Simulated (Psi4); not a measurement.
**PH (SMILES [PH]): UM06-2X/cc-pVTZ**

What is the energy change on altering one bond length of PH at UM06-2X/cc-pVTZ? 

The results are computed with Psi4 1.11.

2 further runs of the same task are left out: 1 that didn't finish, 1 set aside as unsound or not needed.

**Experimental background.**

The values here are for the free PH radical in the gas phase and its deuterated form PD, all taken from reference works. For the X ³Σ⁻ ground state, an equilibrium P–H bond length of 1.422 Å is tabulated [2]. Rotational analysis of the emission bands of ³¹P²H gives r₀ = 1.429 Å in the same state and 1.461 Å in the excited A ³Π state [3], so the bond lengthens by 0.032 Å on excitation. The r₀ values are effective lengths for the lowest vibrational level and include zero-point motion, which makes them longer than the equilibrium length by roughly 0.01 Å.

The rotational constants B₀, from the electronic emission spectrum, are 8.412 cm⁻¹ (X ³Σ⁻) and 8.025 cm⁻¹ (A ³Π) for ³¹P¹H, and 4.363 and 4.175 cm⁻¹ for the same two states of ³¹P²H [3]. Deuteration nearly halves B₀ because it almost doubles the reduced mass, while the drop from X to A in both isotopologues reflects the longer bond of the excited state. These constants also refer to the lowest vibrational level, and so lie slightly below the equilibrium constants.

The harmonic frequency ωₑ of the ground state is tabulated as 2380 cm⁻¹ [2], but this is an old value, and later measurements give about 2365 cm⁻¹. The electron affinity of the neutral radical is 1.03 eV [1].

Sources

[1] a printed reference work, on molecular dipole moments, polarizabilities and electron affinities
[2] a printed reference work, on ab initio calculations of small molecule properties
[3] a printed reference work, on spectroscopic constants of diatomic molecules

This is context; the session makes no direct comparison.

### 1 Starting point

The species is PH (2 atoms), meant as a triplet with charge 0. SMILES: `[PH]`. The coordinates come from a PBE0-D4/def2-TZVP relaxation.

Bond lengths: P1–H2 1.428 Å.

### 2 Energy and gradient at UM06-2X/cc-pVTZ

File calc.dat:

```
memory 2200 MB

molecule system {
  0 3
  P      0.000000     0.000000    -0.014610
  H      0.000000     0.000000     1.413680
  symmetry c1
  no_reorient
  no_com
}

set basis cc-pVTZ
set reference uks
set puream true
set e_convergence 1e-09
set d_convergence 1e-08
set scf_type pk
set dft_radial_points 99
set dft_spherical_points 590
set maxiter 100

result, w = gradient("m06-2x", return_wfn=True)
oeprop(w, "DIPOLE", "MULLIKEN_CHARGES", "MAYER_INDICES")
```

Run with:

```console
psi4 calc.dat calc.out -n 1
```

calc.out, cut to the lines that bear on the results:

```text
[...]
  Running in c1 symmetry.
[...]
  Nuclear repulsion =    5.557455530774563
[...]
  Multiplicity = 3
[...]
  Nalpha       = 9
  Nbeta        = 7
[...]
    Number of basis functions: 48
[...]
   @UKS iter   1:  -341.85410808498170   -4.24122e-01   3.79105e-03 DIIS/ADIIS
[...]
   @UKS iter  10:  -341.86585257504538   -1.44382e-11   5.15950e-09 DIIS
[...]
   @S^2 Observed:                2.007108694E+00
[...]
    Orbital Energies [Eh]
    ---------------------
    Alpha Occupied:
       1A    -78.082354     2A     -6.874568     3A     -4.995842
       4A     -4.995842     5A     -4.985862     6A     -0.695708
       7A     -0.402436     8A     -0.301550     9A     -0.301550
    Alpha Virtual:
      10A      0.070411    11A      0.205974    12A      0.295660
      13A      0.295660    14A      0.305210    15A      0.305904
      16A      0.305904    17A      0.315245    18A      0.315245
      19A      0.420860    20A      0.600942    21A      0.842911
      22A      0.842911    23A      1.086521    24A      1.223704
      25A      1.223710    26A      1.232504    27A      1.232504
[...]
  @UKS Final Energy:  -341.86585257504538
   => Energetics <=
    Nuclear Repulsion Energy =              5.5574555307745630
    One-Electron Energy =                -483.3172387225350803
    Two-Electron Energy =                 147.0290850440320298
    DFT Exchange-Correlation Energy =     -11.1351544273169587
    Empirical Dispersion Energy =           0.0000000000000000
    VV10 Nonlocal Energy =                  0.0000000000000000
    Total Energy =                       -341.8658525750454373
[...]
  -Total Gradient:
     Atom            X                  Y                   Z
    ------   -----------------  -----------------  -----------------
       1        0.000000000000    -0.000000000000    -0.003334629837
       2        0.000000000000    -0.000000000000     0.003360395390
[...]
 Multipole Moments:
 ------------------------------------------------------------------------------------
     Multipole            Electronic (a.u.)      Nuclear  (a.u.)        Total (a.u.)
 ------------------------------------------------------------------------------------
 L = 1.  Multiply by 2.5417464519 to convert [e a0] to [Debye]
 Dipole X            :         -0.0000000            0.0000000           -0.0000000
 Dipole Y            :          0.0000000            0.0000000            0.0000000
 Dipole Z            :         -2.0674288            2.2573345            0.1899058
 Magnitude           :                                                    0.1899058
[...]
  Mulliken Charges: (a.u.)
   Center  Symbol    Alpha    Beta     Spin     Total
       1     P     8.55345  6.53282  2.02063 -0.08627
       2     H     0.44655  0.46718 -0.02063  0.08627
   Total alpha =  9.00000, Total beta =  7.00000, Total charge = -0.00000
  Mayer Bond Indices:
  Total Bond Index:
  Irrep: 1 Size: 2 x 2
                 1                   2
[...]
```

It took 25 s on 1 thread of Intel Xeon at 2.50GHz (Skylake/Cascade Lake), shared host; peak memory 0.79 GiB.

### 3 The distorted shape: a single-point energy at UM06-2X/cc-pVTZ

File calc.py:

```python
import psi4

psi4.set_memory(2200000000)
psi4.set_num_threads(1)
psi4.core.set_output_file('psi4.out', False)

geom = psi4.geometry("""
0 3
P      0.00000000     0.00000000    -0.43240713
H      0.00000000     0.00000000     2.67146803
units au
symmetry c1
no_reorient
no_com
""")

options = {'basis': 'cc-pVTZ', 'reference': 'uks', 'puream': True, 'e_convergence': 1e-09, 'd_convergence': 1e-08, 'scf_type': 'pk', 'dft_radial_points': 99, 'dft_spherical_points': 590, 'maxiter': 100}
psi4.set_options(options)

result = psi4.energy('M06-2X')
print(f'M06-2X energy: {result:.10f} Eh')
```

Run with:

```console
python calc.py
```

psi4.out, cut to the lines that bear on the results:

```text
[...]
  Running in c1 symmetry.
[...]
  Nuclear repulsion =    4.832668592250984
[...]
  Multiplicity = 3
[...]
  Nalpha       = 9
  Nbeta        = 7
[...]
    Number of basis functions: 48
[...]
   @UKS iter   1:  -341.84110271559706   -4.78722e-01   3.57557e-03 DIIS/ADIIS
[...]
   @UKS iter  11:  -341.85225923480510   -5.11591e-13   1.35017e-09 DIIS
[...]
   @S^2 Observed:                2.008191438E+00
[...]
    Orbital Energies [Eh]
    ---------------------
    Alpha Occupied:
       1A    -78.097244     2A     -6.886393     3A     -5.007434
       4A     -5.007434     5A     -4.998005     6A     -0.677684
       7A     -0.384340     8A     -0.303870     9A     -0.303870
    Alpha Virtual:
      10A      0.028528    11A      0.220847    12A      0.293406
      13A      0.293406    14A      0.299933    15A      0.304067
      16A      0.304068    17A      0.312783    18A      0.312783
      19A      0.397833    20A      0.543546    21A      0.788859
      22A      0.788859    23A      1.077217    24A      1.219868
      25A      1.219871    26A      1.233960    27A      1.233960
[...]
  @UKS Final Energy:  -341.85225923480510
   => Energetics <=
    Nuclear Repulsion Energy =              4.8326685922509842
    One-Electron Energy =                -481.8054850247110608
    Two-Electron Energy =                 146.2317355142146198
    DFT Exchange-Correlation Energy =     -11.1111783165596059
    Empirical Dispersion Energy =           0.0000000000000000
    VV10 Nonlocal Energy =                  0.0000000000000000
    Total Energy =                       -341.8522592348051035
[...]
 Multipole Moments:
 ------------------------------------------------------------------------------------
     Multipole            Electronic (a.u.)      Nuclear  (a.u.)        Total (a.u.)
 ------------------------------------------------------------------------------------
 L = 1.  Multiply by 2.5417464519 to convert [e a0] to [Debye]
 Dipole X            :          0.0000000            0.0000000            0.0000000
 Dipole Y            :          0.0000000            0.0000000            0.0000000
 Dipole Z            :          3.8871701           -3.8146389            0.0725312
 Magnitude           :                                                    0.0725312
[...]
```

Standard output:

```text
M06-2X energy: -341.8522592348 Eh
```

Wall time 20 s (1 thread of Intel Xeon at 2.50GHz (Skylake/Cascade Lake), shared host); peak memory 0.79 GiB.

### 4 Outcome

Level: UM06-2X/cc-pVTZ.

| quantity | value |
| --- | --- |
| first shape: total energy | -341.86585 Eh |
| first shape: dipole moment | 0.48 D |
| first shape: HOMO energy (highest over α and β) | -8.21 eV |
| first shape: LUMO energy (lowest over α and β) | -2.35 eV |
| first shape: ⟨S²⟩ | 2.007 |
| first shape: largest force on an atom | 0.173 eV/Å |
| distorted shape: total energy | -341.85226 Eh |
| distorted shape: dipole moment | 0.18 D |
| distorted shape: HOMO energy (highest over α and β) | -8.27 eV |
| distorted shape: LUMO energy (lowest over α and β) | -2.40 eV |
| distorted shape: ⟨S²⟩ | 2.008 |
| energy change with the P1–H2 bond stretched from 1.428 to 1.643 Å | 0.370 eV |

In words: With the P1–H2 bond stretched from 1.428 to 1.643 Å the energy rises by 0.37 eV (35.7 kJ/mol). The first shape isn't relaxed at this level, so the change isn't measured from a minimum.
